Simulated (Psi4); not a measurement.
# GeH3Cl (GeClH3) at MP2/cc-pVTZ, part 2 of 2

Psi4 1.11. The steps go on from the part before.

### Step 3. The triplet at the same level

clgeh3.xyz reads:

```xyz
5
ClGeH3
Ge    -0.000930     0.001050    -0.125220
Cl     0.012430    -0.018860     1.959980
H      1.414720     0.010340    -0.620760
H     -0.717310     1.232700    -0.593990
H     -0.708910    -1.225240    -0.620000
```

calc.py reads:

```python
import psi4

psi4.set_memory(1600000000)
psi4.set_num_threads(1)
psi4.set_output_file('psi4.out', False)

with open('clgeh3.xyz') as f:
    atoms = ''.join(f.readlines()[2:])
molecule = psi4.geometry('0 3\n' + atoms + 'symmetry c1\nno_reorient\nno_com')

psi4.set_options({
    'reference': 'uhf',
    'puream': True,
    'e_convergence': 1e-09,
    'd_convergence': 1e-08,
    'scf_type': 'pk',
    'num_frozen_docc': 14,
    'mp2_type': 'conv',
    'maxiter': 200,
})

e = psi4.energy('mp2/cc-pVTZ', molecule=molecule)
print('E =', round(e, 9))
for k, v in sorted(psi4.core.scalar_variables().items()):
    print(f'{k:45s} {v:18.10f}')
```

On the command line:

```sh
python calc.py
```

psi4.out:

```text
Psi4 1.11 release

   => Loading Basis Set <=

    Name: CC-PVTZ
    Role: ORBITAL
    Keyword: BASIS

         ---------------------------------------------------------
                                   SCF
                              UHF Reference
                        1 Threads,   1525 MiB Core
         ---------------------------------------------------------

  ==> Geometry <==

    Molecular point group: c1
    Full point group: C1

    Geometry (in Angstrom), charge = 0, multiplicity = 3:

       Center              X                  Y                   Z               Mass
    ------------   -----------------  -----------------  -----------------  -----------------
         GE          -0.000930000000     0.001050000000    -0.125220000000    73.921177761000
         CL           0.012430000000    -0.018860000000     1.959980000000    34.968852682000
         H            1.414720000000     0.010340000000    -0.620760000000     1.007825032230
         H           -0.717310000000     1.232700000000    -0.593990000000     1.007825032230
         H           -0.708910000000    -1.225240000000    -0.620000000000     1.007825032230

  Running in c1 symmetry.

  Rotational constants: A =      2.76946  B =      0.12068  C =      0.12068 [cm^-1]
  Rotational constants: A =  83026.43597  B =   3618.02986  C =   3617.94121 [MHz]
  Nuclear repulsion =  181.749033709909241

  Charge       = 0
  Multiplicity = 3
  Electrons    = 52
  Nalpha       = 27
  Nbeta        = 25

  ==> Algorithm <==

  SCF Algorithm Type is PK.
  DIIS enabled.
  MOM disabled.
  Fractional occupation disabled.
  Guess Type is SAD.
  Energy threshold   = 1.00e-09
  Density threshold  = 1.00e-08
  Integral threshold = 1.00e-12

  ==> Primary Basis <==

  Basis Set: CC-PVTZ
    Blend: CC-PVTZ
    Number of shells: 45
    Number of basis functions: 119
    Number of Cartesian functions: 133
    Spherical Harmonics?: true
    Max angular momentum: 3

  ==> Integral Setup <==

  Using in-core PK algorithm.
   Calculation information:
      Number of atoms:                   5
      Number of AO shells:              45
      Number of primitives:            203
      Number of atomic orbitals:       133
      Number of basis functions:       119

      Integral cutoff                 1.00e-12
      Number of threads:                 1

  Performing in-core PK
  Using 50986740 doubles for integral storage.
  We computed 533425 shell quartets total.
  Whereas there are 536130 unique shell quartets.

  ==> DiskJK: Disk-Based J/K Matrices <==

    J tasked:                  Yes
    K tasked:                  Yes
    wK tasked:                  No
    Memory [MiB]:             1144
    Schwarz Cutoff:          1E-12

  Minimum eigenvalue in the overlap matrix is 1.9622927887E-03.
  Reciprocal condition number of the overlap matrix is 3.8718927350E-04.
    Using symmetric orthogonalization.

  ==> Pre-Iterations <==

  SCF Guess: Superposition of Atomic Densities via on-the-fly atomic UHF (no occupation information).

   -------------------------
    Irrep   Nso     Nmo
   -------------------------
     A        119     119
   -------------------------
    Total     119     119
   -------------------------

  ==> Iterations <==

                        Total Energy        Delta E     RMS |[F,P]|

   @UHF iter SAD: -2532.83176263063388   -2.53283e+03   0.00000e+00
   @UHF iter   1: -2535.26736337697412   -2.43560e+00   1.74456e-02 DIIS/ADIIS
   @UHF iter   2: -2535.87592313405548   -6.08560e-01   1.43778e-02 DIIS/ADIIS
   @UHF iter   3: -2536.42361118227655   -5.47688e-01   8.38906e-04 DIIS/ADIIS
   @UHF iter   4: -2536.43055613570323   -6.94495e-03   2.61659e-04 DIIS/ADIIS
   @UHF iter   5: -2536.43260622218304   -2.05009e-03   1.26971e-04 DIIS/ADIIS
   @UHF iter   6: -2536.43357722140854   -9.70999e-04   6.92930e-05 DIIS
   @UHF iter   7: -2536.43391076592297   -3.33545e-04   3.80568e-05 DIIS
   @UHF iter   8: -2536.43400838503248   -9.76191e-05   1.70141e-05 DIIS
   @UHF iter   9: -2536.43402594500230   -1.75600e-05   5.11308e-06 DIIS
[... 48 lines of further cycles ...]
   @UHF iter  58: -2536.43402754866929    1.48839e-08   8.69093e-07 DIIS
   @UHF iter  59: -2536.43402755973739   -1.10681e-08   2.81364e-07 DIIS
   @UHF iter  60: -2536.43402755916077    5.76620e-10   4.00235e-08 DIIS
   @UHF iter  61: -2536.43402755651596    2.64481e-09   1.66351e-07 DIIS
   @UHF iter  62: -2536.43402755651960   -3.63798e-12   9.50021e-08 DIIS
   @UHF iter  63: -2536.43402755609895    4.20641e-10   7.86323e-08 DIIS
   @UHF iter  64: -2536.43402755615580   -5.68434e-11   2.34531e-08 DIIS
   @UHF iter  65: -2536.43402755613761    1.81899e-11   1.55649e-08 DIIS
   @UHF iter  66: -2536.43402755609577    4.18368e-11   2.79674e-08 DIIS
   @UHF iter  67: -2536.43402755609986   -4.09273e-12   1.94956e-09 DIIS
  Energy and wave function converged.

  ==> Post-Iterations <==

   @Spin Contamination Metric:   1.551832522E-02
   @S^2 Expected:                2.000000000E+00
   @S^2 Observed:                2.015518325E+00
   @S   Expected:                1.000000000E+00
   @S   Observed:                1.000000000E+00

    Orbital Energies [Eh]
    ---------------------

    Alpha Occupied:

       1A   -405.213113     2A   -104.959374     3A    -52.123469
       4A    -46.212007     5A    -46.209165     6A    -46.208934
       7A    -10.688067     8A     -8.169554     9A     -8.150039
      10A     -8.145682    11A     -7.172377    12A     -5.151286
      13A     -5.144565    14A     -5.143919    15A     -1.628163
      16A     -1.621503    17A     -1.620661    18A     -1.616128
      19A     -1.616027    20A     -1.250501    21A     -0.771148
      22A     -0.667717    23A     -0.603427    24A     -0.595974
      25A     -0.475229    26A     -0.460029    27A     -0.140287

    Alpha Virtual:

      28A      0.147954    29A      0.153825    30A      0.162535
      31A      0.245763    32A      0.260447    33A      0.266985
      34A      0.271700    35A      0.323088    36A      0.333647
      37A      0.356214    38A      0.371076    39A      0.383801
      40A      0.464657    41A      0.481587    42A      0.514216
      43A      0.524209    44A      0.528267    45A      0.670746
      46A      0.680539    47A      0.696984    48A      0.715926
      49A      0.761778    50A      0.768678    51A      0.836983
      52A      0.977851    53A      0.980952    54A      0.982948
      55A      1.152627    56A      1.215310    57A      1.224686
[... 17 lines of this table left out ...]
     109A      4.229721   110A      4.233064   111A      4.401281
     112A      4.404362   113A      4.407025   114A      4.554607
     115A      4.556264   116A      5.049499   117A      5.057175
     118A      5.171453   119A      5.257784

    Beta Occupied:

       1A   -405.211262     2A   -104.944486     3A    -52.122052
       4A    -46.208761     5A    -46.208710     6A    -46.208590
       7A    -10.671136     8A     -8.137063     9A     -8.136461
      10A     -8.118113    11A     -7.167541    12A     -5.144144
      13A     -5.142376    14A     -5.141868    15A     -1.624327
      16A     -1.618929    17A     -1.617694    18A     -1.614608
      19A     -1.614389    20A     -1.116180    21A     -0.724902
      22A     -0.566504    23A     -0.556981    24A     -0.467961
      25A     -0.451708

    Beta Virtual:

      26A     -0.108484    27A      0.122193    28A      0.166130
      29A      0.172138    30A      0.186069    31A      0.278351
      32A      0.280815    33A      0.286004    34A      0.318394
      35A      0.355501    36A      0.365220    37A      0.379452
      38A      0.397128    39A      0.403561    40A      0.509451
      41A      0.530766    42A      0.532142    43A      0.580294
      44A      0.580641    45A      0.710287    46A      0.715391
      47A      0.731334    48A      0.746414    49A      0.796032
      50A      0.797178    51A      0.840439    52A      0.991916
      53A      0.992258    54A      1.009762    55A      1.182844
[... 17 lines of this table left out ...]
     107A      4.182757   108A      4.184173   109A      4.232118
     110A      4.236800   111A      4.404440   112A      4.406882
     113A      4.409130   114A      4.556135   115A      4.556825
     116A      5.052203   117A      5.058055   118A      5.174578
     119A      5.286396

    Final Occupation by Irrep:
              A
    DOCC [    25 ]
    SOCC [     2 ]
    NA   [    27 ]
    NB   [    25 ]

  @UHF Final Energy: -2536.43402755609986

   => Energetics <=

    Nuclear Repulsion Energy =            181.7490337099092415
    One-Electron Energy =               -3894.0710295187327574
    Two-Electron Energy =                1175.8879682527237946
    Total Energy =                      -2536.4340275560998634

  UHF NO Occupations:
  HONO-2 :   25  A 1.9955901
  HONO-1 :   26  A 1.0000000
  HONO-0 :   27  A 1.0000000
  LUNO+0 :   28  A 0.0044099
  LUNO+1 :   29  A 0.0017154
  LUNO+2 :   30  A 0.0005177
  LUNO+3 :   31  A 0.0004674

Computation Completed

Properties will be evaluated at   0.000000,   0.000000,   0.000000 [a0]

Properties computed using the SCF density matrix

 Multipole Moments:

 ------------------------------------------------------------------------------------
     Multipole            Electronic (a.u.)      Nuclear  (a.u.)        Total (a.u.)
 ------------------------------------------------------------------------------------

 L = 1.  Multiply by 2.5417464519 to convert [e a0] to [Debye]
 Dipole X            :         -0.2895962            0.3213479            0.0317517
 Dipole Y            :          0.5282614           -0.5087521            0.0195093
 Dipole Z            :        -50.6599291           51.9256488            1.2657197
 Magnitude           :                                                    1.2662682

 ------------------------------------------------------------------------------------

	total time  =         58 seconds =       0.97 minutes
 MINTS: Wrapper to libmints.

   Calculation information:
      Number of threads:                 1
      Number of atoms:                   5
      Number of AO shells:              45
      Number of SO shells:              45
      Number of primitives:            203
      Number of atomic orbitals:       133
      Number of basis functions:       119

      Number of irreps:                  1
      Integral cutoff                 1.00e-12
      Number of functions per irrep: [ 119 ]

 OEINTS: Overlap, kinetic, potential, dipole, and quadrupole integrals
         stored in file 35.

      Computing two-electron integrals...done
      Computed 24510941 non-zero two-electron integrals.
        Stored in file 33.

  Module OCC Options:
  ----------------------------------------------------------------------------
  ACTIVE                        => (empty)
  BASIS_RELATIVISTIC            => (empty)
  BENCH                         => (empty)
  CACHELEVEL                    => (empty)
  CCL_ENERGY                    => (empty)
  CC_MAXITER                    => (empty)
  CC_TYPE                       => (empty)
  CEPA_OS_SCALE                 => (empty)
  CEPA_SOS_SCALE                => (empty)
  CEPA_SS_SCALE                 => (empty)
  CEPA_TYPE                     => (empty)
  CI_TYPE                       => (empty)
  CUBEPROP_BASIS_FUNCTIONS      => (empty)
  CUBEPROP_FILEPATH             => (empty)
  CUBEPROP_ISOCONTOUR_THRESHOLD => (empty)
  CUBEPROP_ORBITALS             => (empty)
  CUBEPROP_TASKS                => (empty)
  CUBIC_BASIS_TOLERANCE         => (empty)
  CUBIC_BLOCK_MAX_POINTS        => (empty)
  CUBIC_GRID_OVERAGE            => (empty)
  CUBIC_GRID_SPACING            => (empty)
  CUTOFF                        => (empty)
  DDX                           => (empty)
  DEBUG                         => (empty)
  DERTYPE                       => (empty)
  DF_BASIS_CC                   => (empty)
  DIE_IF_NOT_CONVERGED          => (empty)
  DIIS_MAX_VECS                 => (empty)
  DIIS_MIN_VECS                 => (empty)
  DKH_ORDER                     => (empty)
  DOCC                          => (empty)
  DO_DIIS                       => (empty)
  DO_LEVEL_SHIFT                => (empty)
  DO_SCS                        => (empty)
  DO_SOS                        => (empty)
  E3_SCALE                      => (empty)
  EA_POLES                      => (empty)
  EKT_EA                        => (empty)
  EKT_IP                        => (empty)
  EP_EA_POLES                   => (empty)
  EP_IP_POLES                   => (empty)
  EP_MAXITER                    => (empty)
  EXTERNAL_POTENTIAL_SYMMETRY   => (empty)
  E_CONVERGENCE                 => 1e-09           !
  FREEZE_CORE                   => (empty)
  FREEZE_CORE_POLICY            => (empty)
  FROZEN_DOCC                   => (empty)
  FROZEN_UOCC                   => (empty)
  INTEGRAL_PACKAGE              => (empty)
  IP_POLES                      => (empty)
  LEVEL_SHIFT                   => (empty)
  LITERAL_CFOUR                 => (empty)
  LS_THC_BASIS_TOLERANCE        => (empty)
  LS_THC_DF                     => (empty)
  LS_THC_PRUNING_SCHEME         => (empty)
  LS_THC_RADIAL_POINTS          => (empty)
  LS_THC_SPHERICAL_POINTS       => (empty)
  LS_THC_S_EPSILON              => (empty)
  LS_THC_WEIGHTS_TOLERANCE      => (empty)
  MAT_NUM_COLUMN_PRINT          => (empty)
  MAX_MOGRAD_CONVERGENCE        => (empty)
  MAX_RADIAL_MOMENT             => (empty)
  MBIS_D_CONVERGENCE            => (empty)
  MBIS_MAXITER                  => (empty)
  MBIS_PRUNING_SCHEME           => (empty)
  MBIS_RADIAL_POINTS            => (empty)
  MBIS_SPHERICAL_POINTS         => (empty)
  MOGRAD_DAMPING                => (empty)
  MOLDEN_WITH_VIRTUAL           => (empty)
  MO_MAXITER                    => (empty)
  MO_READ                       => (empty)
  MO_STEP_MAX                   => (empty)
  MO_WRITE                      => (empty)
  MP2_OS_SCALE                  => (empty)
  MP2_SOS_SCALE                 => (empty)
  MP2_SOS_SCALE2                => (empty)
  MP2_SS_SCALE                  => (empty)
  MP2_TYPE                      => CONV            !
  MP_TYPE                       => (empty)
  NAT_ORBS                      => (empty)
  NUM_FROZEN_DOCC               => 14              !
  NUM_FROZEN_UOCC               => (empty)
  NUM_GPUS                      => (empty)
  OCC_ORBS_PRINT                => (empty)
  OEPROP                        => (empty)
  OPT_METHOD                    => (empty)
  ORBITAL_OPTIMIZER_PACKAGE     => (empty)
  ORB_OPT                       => FALSE           !
  ORB_RESP_SOLVER               => (empty)
  ORTH_TYPE                     => (empty)
  OS_SCALE                      => (empty)
  PARENT_SYMMETRY               => (empty)
  PCG_BETA_TYPE                 => (empty)
  PCG_CONVERGENCE               => (empty)
  PCG_MAXITER                   => (empty)
  PCM                           => (empty)
  PE                            => (empty)
  PRINT                         => (empty)
  PRINT_NOONS                   => (empty)
  PROPERTIES                    => (empty)
  PROPERTIES_ORIGIN             => (empty)
  PUREAM                        => TRUE            !
  QC_MODULE                     => (empty)
  RAS1                          => (empty)
  RAS2                          => (empty)
  RAS3                          => (empty)
  RAS4                          => (empty)
  RELATIVISTIC                  => (empty)
  RELAXED                       => (empty)
  REMP_A                        => (empty)
  RESTRICTED_DOCC               => (empty)
  RESTRICTED_UOCC               => (empty)
  RMS_MOGRAD_CONVERGENCE        => (empty)
  R_CONVERGENCE                 => (empty)
  SCF_TYPE                      => PK              !
  SCREENING                     => (empty)
  SCS_TYPE                      => (empty)
  SOCC                          => (empty)
  SOS_TYPE                      => (empty)
  SPIN_SCALE_TYPE               => NONE            !
  SS_SCALE                      => (empty)
  SYMMETRIZE                    => (empty)
  TPDM_ABCD_TYPE                => (empty)
  WFN                           => (empty)
  WFN_TYPE                      => OMP2            !
  WRITER_FILE_LABEL             => (empty)
  ZORA_BASIS_TOLERANCE          => (empty)
  ZORA_NR_DEBUG                 => (empty)
  ZORA_PRUNING_SCHEME           => (empty)
  ZORA_RADIAL_POINTS            => (empty)
  ZORA_SPHERICAL_POINTS         => (empty)

 ==============================================================================
 ==============================================================================
 ==============================================================================

                             MP2

 ==============================================================================
 ==============================================================================
 ==============================================================================

	MO spaces per irreps...

	IRREP   FC   AOCC  BOCC  AVIR    BVIR  FV
	==========================================
	   A    14    13    11    92     94     0
	==========================================

	Computing MP2 energy using SCF MOs (Canonical MP2)...
	==============================================================================
	Nuclear Repulsion Energy (a.u.)    :   181.74903370990924
	SCF Energy (a.u.)                  : -2536.43402755609986
	REF Energy (a.u.)                  : -2536.43402755609986
	Alpha-Alpha Contribution (a.u.)    :    -0.06405371660226
	Alpha-Beta Contribution (a.u.)     :    -0.29017413151360
	Beta-Beta Contribution (a.u.)      :    -0.03603834115872
	Scaled_SS Correlation Energy (a.u.):    -0.03336401925366
	Scaled_OS Correlation Energy (a.u.):    -0.34820895781632
	SCS-MP2 Total Energy (a.u.)        : -2536.81560053316980
	SOS-MP2 Total Energy (a.u.)        : -2536.78223651391636
	SCSN-MP2 Total Energy (a.u.)       : -2536.61018957775923
	SCS-MP2-VDW Total Energy (a.u.)    : -2536.85549647331754
	SOS-PI-MP2 Total Energy (a.u.)     : -2536.84027134021881
	MP2 Correlation Energy (a.u.)      :    -0.39026618927458
	MP2 Total Energy (a.u.)            : -2536.82429374537423
	==============================================================================

	total time  =          7 seconds =       0.12 minutes
```

On the terminal:

```text
E = -2536.824293745
CURRENT CORRELATION ENERGY                         -0.3902661893
CURRENT ENERGY                                  -2536.8242937454
CURRENT REFERENCE ENERGY                        -2536.4340275561
DD SOLVATION ENERGY                                 0.0000000000
HF KINETIC ENERGY                                2537.3398458344
HF POTENTIAL ENERGY                             -5073.7738733905
HF TOTAL ENERGY                                 -2536.4340275561
HF VIRIAL RATIO                                     1.9996430047
MP2 CORRELATION ENERGY                             -0.3902661893
MP2 DOUBLES ENERGY                                 -0.3902661893
MP2 OPPOSITE-SPIN CORRELATION ENERGY               -0.2901741315
MP2 SAME-SPIN CORRELATION ENERGY                   -0.1000920578
MP2 SINGLES ENERGY                                  0.0000000000
MP2 TOTAL ENERGY                                -2536.8242937454
NUCLEAR REPULSION ENERGY                          181.7490337099
ONE-ELECTRON ENERGY                             -3894.0710295187
PCM POLARIZATION ENERGY                             0.0000000000
PE ENERGY                                           0.0000000000
SCF ITERATION ENERGY                            -2536.4340275561
SCF ITERATIONS                                     67.0000000000
SCF TOTAL ENERGY                                -2536.4340275561
SCS(N)-MP2 CORRELATION ENERGY                      -0.1761620217
SCS(N)-MP2 TOTAL ENERGY                         -2536.6101895778
SCS-MP2 CORRELATION ENERGY                         -0.3815729771
SCS-MP2 TOTAL ENERGY                            -2536.8156005332
SCS-MP2-VDW CORRELATION ENERGY                     -0.4214689172
SCS-MP2-VDW TOTAL ENERGY                        -2536.8554964733
SOS-MP2 CORRELATION ENERGY                         -0.3482089578
SOS-MP2 TOTAL ENERGY                            -2536.7822365139
SOS-PI-MP2 CORRELATION ENERGY                      -0.4062437841
SOS-PI-MP2 TOTAL ENERGY                         -2536.8402713402
TWO-ELECTRON ENERGY                              1175.8879682527
```

It took 1.7 min on 1 thread of Intel Xeon Platinum 8259CL at 2.50GHz (Skylake/Cascade Lake), shared host; peak memory 1.4 GiB.

### Step 4. Summary of results

The summary covers parts 1 to 2.

At MP2/cc-pVTZ, 14 core orbitals frozen:

```
                                                           quantity           value
                                              singlet: total energy  -2537.10441 Eh
                       singlet: HOMO energy (Hartree–Fock orbitals)       -12.12 eV
                       singlet: LUMO energy (Hartree–Fock orbitals)         2.95 eV
                     singlet: HOMO–LUMO gap (Hartree–Fock orbitals)        15.07 eV
              singlet: correlation energy (14 core orbitals frozen)      -397.5 mEh
                                              triplet: total energy  -2536.82429 Eh
triplet: HOMO energy (Hartree–Fock orbitals) (highest over α and β)        -3.82 eV
 triplet: LUMO energy (Hartree–Fock orbitals) (lowest over α and β)        -2.95 eV
              triplet: correlation energy (14 core orbitals frozen)      -390.3 mEh
                         triplet: ⟨S²⟩ of the reference determinant           2.016
                   vertical energy of the triplet above the singlet        7.622 eV
```

In words: At this shape the triplet lies 7.62 eV (735 kJ/mol) above the singlet.
